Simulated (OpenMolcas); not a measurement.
**SOF2 (SMILES O=S(F)F): a chain of runs**

Aim: the energy (UHF/STO-3G), then the energy (CASSCF(2,2)/STO-3G), then the energy (CASPT2(2,2)/STO-3G), then a single-point energy (SC-NEVPT2(2,2)/STO-3G), then a single-point energy (MRCI(2,2)/STO-3G) of SOF2. 

Program for the calculation: OpenMolcas 26.06.

5 further runs of the same task are left out: 5 that didn't finish.

**What is known from experiment.**

Rotational spectroscopy of the gas gives, in the A-reduction, $A = 8614.8$ MHz, $B = 8356.95$ MHz and $C = 4952.94$ MHz, as compiled in a reference work [4]. These constants include vibrational averaging, which usually leaves them a few tenths of a percent below those of the static equilibrium structure. That difference far exceeds the last digits quoted, so a calculation without vibrational corrections should not be judged by them.

The molecule is pyramidal, with sulfur at the apex. Compiled bond lengths are $141.2$ pm for S–O [1] and $1.585 \pm 0.005$ Å for S–F [2]. The F–S–O angle is $106.8^\circ$ [1] and the F–S–F angle $92.8 \pm 1^\circ$ [2]. A rigid molecule built from these four values, with the most abundant isotopes, reproduces the three rotational constants to roughly $0.1\,\%$. This shows that the figures are mutually consistent, but not that they are independent.

The total dipole moment is $1.63$ D, also a compiled value [3]. By symmetry it lies in the mirror plane that contains the S–O bond.

The F 1s binding energy depends most on an outside calibration. Gas-phase photoelectron spectroscopy with Mg K$\alpha$ radiation puts it at $693.6$ eV, on a scale where F 1s of CHF$_3$ lies at $694.4$ eV [5]. Any revision of that reference moves the value equally. A Hartree–Fock orbital energy omits the relaxation around the core hole and so overestimates the binding energy.

Sources

[1] a printed reference work, on bond angles and electron pair repulsion in molecules
[2] a printed reference work, on bond lengths and angles of inorganic molecules
[3] a printed reference work, on dielectric and dipole properties of inorganic substances
[4] a printed reference work, on rotational and centrifugal distortion constants of asymmetric rotors
[5] a printed reference work, on fluorine core-level binding energies from photoelectron spectroscopy

The runs below aren't set against these values.

## (1) The structure to begin with

SOF2 has 4 atoms, charge 0, and is taken as a singlet. SMILES: `O=S(F)F`. The S2–F4 distance was set to 3.176 Å, away from the relaxed value. At this shape a bond of the SMILES string is far longer than usual.

Bond lengths: O1–S2 1.419 Å, S2–F3 1.588 Å. Angles: O1–S2–F3 106.5°.

## (2) The energy at UHF/STO-3G (run 1)

step1.inp

```
&GATEWAY
 BasLib=$CurrDir
 Coord
 4
 angstrom
 O        0.437804       0.085000      -2.526589
 S       -0.645896      -0.407800      -1.754489
 F       -1.618996       0.822600      -1.508389
 F        0.343300      -0.444600       1.263100
 Basis=STO-3G
 Group=NoSym

&SEWARD

&SCF
 UHF
 Scramble=0.25
 PrOrbitals=1 1
```

The basis set STO-3G is read from a file made from the Basis Set Exchange's data (not shown).

Command:

```sh
$ export MOLCAS_MEM=1860
$ pymolcas step1.inp > step1.log
```

The log of the run:

```text
--- Start Module: gateway ---
[...]
--- Stop Module: gateway /rc=_RC_ALL_IS_WELL_ ---
--- Start Module: seward ---
[...]
      Basis functions           24
--- Stop Module: seward /rc=_RC_ALL_IS_WELL_ ---
--- Start Module: scf ---
[...]
       Convergence after  61 Iterations
[...]
::    Total SCF energy                               -662.9114787649
[...]
      Total spin, S                                     0.6194700072
[...]
      Total electronic charge=   42.000000
      Total            charge=   -0.000000
[...]
      Dipole Moment (debye):
      Origin of the operator (angstrom)=   -0.4407   -0.0523   -1.1769
                   X= -2.8269E-01               Y= -7.8097E-01               Z=  3.7023E-01           Total=  9.0934E-01
      Quadrupole Moment (debye*angstrom):
[...]
--- Stop Module: scf /rc=_RC_ALL_IS_WELL_ ---
[...]
```

Wall time 2.9 s (1 thread of Arm Neoverse V1, shared host); peak memory 0.37 GiB.

## (3) The energy at CASSCF(2,2)/STO-3G (run 2)

step2.input

```
* F2OS CASSCF
>>> EXPORT MOLCAS_PRINT=2

&GATEWAY
 BasLib=$CurrDir
 Coord
 4
 angstrom
 O        0.437804       0.085000      -2.526589
 S       -0.645896      -0.407800      -1.754489
 F       -1.618996       0.822600      -1.508389
 F        0.343300      -0.444600       1.263100
 Basis=STO-3G
 Group=NoSym

&SEWARD

&RASSCF
 FileOrb=$CurrDir/step1.UnaOrb
 Spin=1
 Nactel=2 0 0
 Inactive=20
 Ras2=2
 OrbListing=Nothing
 OrbAppear=Compact
```

The basis set STO-3G is read from a file made from the Basis Set Exchange's data (not shown).

Command:

```sh
$ export MOLCAS_MEM=1860
$ pymolcas step2.input > step2.log
```

The log of the run:

```text
--- Start Module: gateway ---
[...]
--- Stop Module: gateway /rc=_RC_ALL_IS_WELL_ ---
--- Start Module: seward ---
[...]
      Basis functions           24
--- Stop Module: seward /rc=_RC_ALL_IS_WELL_ ---
--- Start Module: rasscf ---
[...]
      Number of active orbitals                  2
[...]
      Spin quantum number                      0.0
[...]
      Active orbitals                            2
[...]
      Number of CSFs                             3
[...]
      Number of root(s) required                 1
[...]
      Convergence after  7 iterations
[...]
      printout of CI-coefficients larger than  0.05 for root  1
      energy=    -662.910657
      conf/sym  11     Coeff  Weight
             1  20  -0.72078 0.51952
             3  02   0.69317 0.48048
      Natural orbitals and occupation numbers for root  1
      sym 1:   1.039037   0.960963
      ************************************************************************************************************************
      *                                                    Final results                                                     *
[...]
::    RASSCF root number  1 Total energy:   -662.91065711
[...]
      Total electronic charge=   42.000000
      Total            charge=   -0.000000
[...]
      Dipole Moment (debye):
      Origin of the operator (angstrom)=   -0.4407   -0.0523   -1.1769
                   X= -2.8743E-01               Y= -7.8348E-01               Z=  3.7107E-01           Total=  9.1332E-01
      Quadrupole Moment (debye*angstrom):
[...]
--- Stop Module: rasscf /rc=_RC_ALL_IS_WELL_ ---
[...]
```

Wall time 1.7 s (1 thread of Arm Neoverse V1, shared host); peak memory 0.37 GiB.

## (4) A single-point energy at CASPT2(2,2)/STO-3G (run 3)

step3.inp

```
* F2OS CASPT2
>>> EXPORT MOLCAS_PRINT=2

&GATEWAY
 BasLib
 $CurrDir
 Coord
 4
 angstrom
 O        0.437804       0.085000      -2.526589
 S       -0.645896      -0.407800      -1.754489
 F       -1.618996       0.822600      -1.508389
 F        0.343300      -0.444600       1.263100
 Basis
 STO-3G
 Group
 NoSym

&SEWARD

&RASSCF
 FileOrb
 $CurrDir/step2.RasOrb
 Spin
 1
 Nactel
 2 0 0
 Inactive
 20
 Ras2
 2
 OrbListing
 Nothing
 OrbAppear
 Compact

&CASPT2
 Imaginary
 0.1
 Frozen
 8
```

The basis set STO-3G is read from a file made from the Basis Set Exchange's data (not shown).

Command:

```sh
$ export MOLCAS_MEM=1860
$ pymolcas step3.inp > step3.log
```

The log of the run:

```text
--- Start Module: gateway ---
[...]
--- Stop Module: gateway /rc=_RC_ALL_IS_WELL_ ---
[...]
      Basis functions           24
[...]
--- Start Module: rasscf ---
[...]
      Number of active orbitals                  2
[...]
      Spin quantum number                      0.0
[...]
      Active orbitals                            2
[...]
      Number of CSFs                             3
[...]
      Number of root(s) required                 1
[...]
      Convergence after  4 iterations
[...]
      printout of CI-coefficients larger than  0.05 for root  1
      energy=    -662.910657
      conf/sym  11     Coeff  Weight
             1  20  -0.72077 0.51952
             3  02   0.69317 0.48048
      Natural orbitals and occupation numbers for root  1
      sym 1:   1.039031   0.960969
      ************************************************************************************************************************
      *                                                    Final results                                                     *
[...]
::    RASSCF root number  1 Total energy:   -662.91065712
[...]
      Total electronic charge=   42.000000
      Total            charge=   -0.000000
[...]
      Dipole Moment (debye):
      Origin of the operator (angstrom)=   -0.4407   -0.0523   -1.1769
                   X= -2.8740E-01               Y= -7.8346E-01               Z=  3.7106E-01           Total=  9.1329E-01
      Quadrupole Moment (debye*angstrom):
[...]
--- Stop Module: rasscf /rc=_RC_ALL_IS_WELL_ ---
--- Start Module: caspt2 ---
[...]
 ###    WARNING: User changed nr of frozen orbitals.                         ###
 ###############################################################################
[...]
      E2 (Variational):          -0.0665599955
      Total energy:            -662.9772171156
[...]
      Reference weight:           0.96648
[...]
::    CASPT2 Root  1     Total energy:   -662.97721712
[...]
--- Stop Module: caspt2 /rc=_RC_ALL_IS_WELL_ ---
[...]
```

Wall time 1.8 s (1 thread of Arm Neoverse V1, shared host); peak memory 0.37 GiB.

## (5) The energy at SC-NEVPT2(2,2)/STO-3G (run 4)

step4.inp

```
* F2OS NEVPT2
>>> EXPORT MOLCAS_PRINT=2

&GATEWAY
 BASLIB
 $CurrDir
 COORD
 4
 angstrom
 O        0.437804       0.085000      -2.526589
 S       -0.645896      -0.407800      -1.754489
 F       -1.618996       0.822600      -1.508389
 F        0.343300      -0.444600       1.263100
 BASIS
 STO-3G
 GROUP
 NoSym

&SEWARD

&RASSCF
 FILEORB
 $CurrDir/step2.RasOrb
 SPIN
 1
 NACTEL
 2 0 0
 INACTIVE
 20
 RAS2
 2
 ORBLISTING
 Nothing
 ORBAPPEAR
 Compact

&CASPT2
 SC-NEVPT2
 FROZEN
 8
```

The basis set STO-3G is read from a file made from the Basis Set Exchange's data (not shown).

Command:

```sh
$ export MOLCAS_MEM=1860
$ pymolcas step4.inp > step4.log
```

The log of the run:

```text
--- Start Module: gateway ---
[...]
--- Stop Module: gateway /rc=_RC_ALL_IS_WELL_ ---
[...]
      Basis functions           24
[...]
--- Start Module: rasscf ---
[...]
      Number of active orbitals                  2
[...]
      Spin quantum number                      0.0
[...]
      Active orbitals                            2
[...]
      Number of CSFs                             3
[...]
      Number of root(s) required                 1
[...]
      Convergence after  4 iterations
[...]
      printout of CI-coefficients larger than  0.05 for root  1
      energy=    -662.910657
      conf/sym  11     Coeff  Weight
             1  20  -0.72077 0.51952
             3  02   0.69317 0.48048
      Natural orbitals and occupation numbers for root  1
      sym 1:   1.039031   0.960969
      ************************************************************************************************************************
      *                                                    Final results                                                     *
[...]
::    RASSCF root number  1 Total energy:   -662.91065712
[...]
      Total electronic charge=   42.000000
      Total            charge=   -0.000000
[...]
      Dipole Moment (debye):
      Origin of the operator (angstrom)=   -0.4407   -0.0523   -1.1769
                   X= -2.8740E-01               Y= -7.8346E-01               Z=  3.7106E-01           Total=  9.1329E-01
      Quadrupole Moment (debye*angstrom):
[...]
--- Stop Module: rasscf /rc=_RC_ALL_IS_WELL_ ---
--- Start Module: caspt2 ---
[...]
 ###    WARNING: User changed nr of frozen orbitals.                         ###
 ###############################################################################
[...]
      E2 (Variational):          -0.0643070691
[...]
      E2 (Variational):          -0.0642982467
      Total energy:            -662.9749553668
[...]
      Reference weight:           0.96886
[...]
::    SC-NEVPT2 Root  1     Total energy:   -662.97495537
[...]
--- Stop Module: caspt2 /rc=_RC_ALL_IS_WELL_ ---
[...]
```

It took 1.8 s on 1 thread of Arm Neoverse V1, shared host; peak memory 0.37 GiB.

## (6) The energy at MRCI(2,2)/STO-3G (run 5)

step5.inp

```
&GATEWAY
  BasLib=$CurrDir
  Coord
  4
  angstrom
  O        0.437804       0.085000      -2.526589
  S       -0.645896      -0.407800      -1.754489
  F       -1.618996       0.822600      -1.508389
  F        0.343300      -0.444600       1.263100
  Basis=STO-3G
  Group=NoSym

&SEWARD

&RASSCF
  FileOrb=$CurrDir/step2.RasOrb
  Spin=1
  Nactel=2 0 0
  Inactive=20
  Ras2=2
  OrbListing=Nothing
  OrbAppear=Compact

&MOTRA
  LumOrb
  Frozen=8

&GUGA
  Electrons=26
  Spin=1
  Inactive=12
  Active=2
  CIAll=1

&MRCI
  SDCI
```

The basis set STO-3G is read from a file made from the Basis Set Exchange's data (not shown).

Command:

```sh
$ export MOLCAS_MEM=1860
$ pymolcas step5.inp > step5.log
```

The log of the run:

```text
--- Start Module: gateway ---
[...]
--- Stop Module: gateway /rc=_RC_ALL_IS_WELL_ ---
[...]
      Basis functions           24
[...]
      Number of active orbitals                  2
[...]
      Spin quantum number                      0.0
[...]
      Active orbitals                            2
[...]
      Number of CSFs                             3
[...]
      Number of root(s) required                 1
[...]
      Convergence after  4 iterations
[...]
      printout of CI-coefficients larger than  0.05 for root  1
      energy=    -662.910657
      conf/sym  11     Coeff  Weight
             1  20  -0.72077 0.51952
             3  02   0.69317 0.48048
      Natural orbitals and occupation numbers for root  1
      sym 1:   1.039031   0.960969
      ************************************************************************************************************************
      *                                                    Final results                                                     *
[...]
::    RASSCF root number  1 Total energy:   -662.91065712
[...]
      Dipole Moment (debye):
      Origin of the operator (angstrom)=   -0.4407   -0.0523   -1.1769
                   X= -2.8740E-01               Y= -7.8346E-01               Z=  3.7106E-01           Total=  9.1329E-01
      Quadrupole Moment (debye*angstrom):
[...]
      *** WARNING: Default frozen orbitals is overwritten by user input.
      *** Default values:   8
[...]
--- Start Module: guga ---
[...]
--- Stop Module: guga /rc=_RC_ALL_IS_WELL_ ---
--- Start Module: mrci ---
[...]
       (But an ACPF correction will be computed)
       USE THE DEFAULT ACPF G-VALUE GFAC=   7.6923076923076927E-002
[...]
                      CI ENERGY:  -662.99873047
[...]
                ACPF CORRECTION:    -0.00759756
[...]
      Total electronic charge=   42.000000
      Total            charge=   -0.000000
[...]
     ACPF CORRECTION:     -0.00759756
[...]
  CI State   1     Total energy:   -662.99873047     QDav:     -0.00829028     QACPF:     -0.00759756
[...]
--- Stop Module: mrci /rc=_RC_ALL_IS_WELL_ ---
[...]
```

Run time: 2.3 s. Hardware: 1 thread of Arm Neoverse V1, shared host; peak memory 0.37 GiB.

## (7) Summary of results

| quantity | value |
| --- | --- |
| run 1, UHF/STO-3G: total energy | -662.91148 Eh |
| run 1, UHF/STO-3G: dipole moment | 0.91 D |
| run 1, UHF/STO-3G: HOMO energy | -7.29 eV |
| run 1, UHF/STO-3G: LUMO energy | 8.55 eV |
| run 1, UHF/STO-3G: HOMO–LUMO gap | 15.84 eV |
| run 1, UHF/STO-3G: ⟨S²⟩ | 1.003 |
| run 2, CASSCF(2,2)/STO-3G: total energy | -662.91066 Eh |
| run 2, CASSCF(2,2)/STO-3G: dipole moment (CASSCF density) | 0.91 D |
| run 3, CASPT2(2,2)/STO-3G: total energy | -662.97722 Eh |
| run 3, CASPT2(2,2)/STO-3G: dipole moment (CASSCF density) | 0.91 D |
| run 4, SC-NEVPT2(2,2)/STO-3G: total energy | -662.97496 Eh |
| run 4, SC-NEVPT2(2,2)/STO-3G: dipole moment (CASSCF density) | 0.91 D |
| run 5, MRCI(2,2)/STO-3G: total energy | -662.99873 Eh |
| run 5, MRCI(2,2)/STO-3G: dipole moment (CASSCF density) | 0.91 D |

⟨S²⟩ (run 1, UHF/STO-3G) is 1.00 where a pure singlet has 0.00: the reference is spin-contaminated. Mulliken charges (run 1, UHF/STO-3G) run from -0.33 on O1 to +0.57 on S2. Mulliken charges (run 2, CASSCF(2,2)/STO-3G) run from -0.33 on O1 to +0.57 on S2; they depend strongly on the basis. Mulliken charges (run 4, SC-NEVPT2(2,2)/STO-3G) of the CASSCF density run from -0.33 on O1 to +0.57 on S2; they depend strongly on the basis.
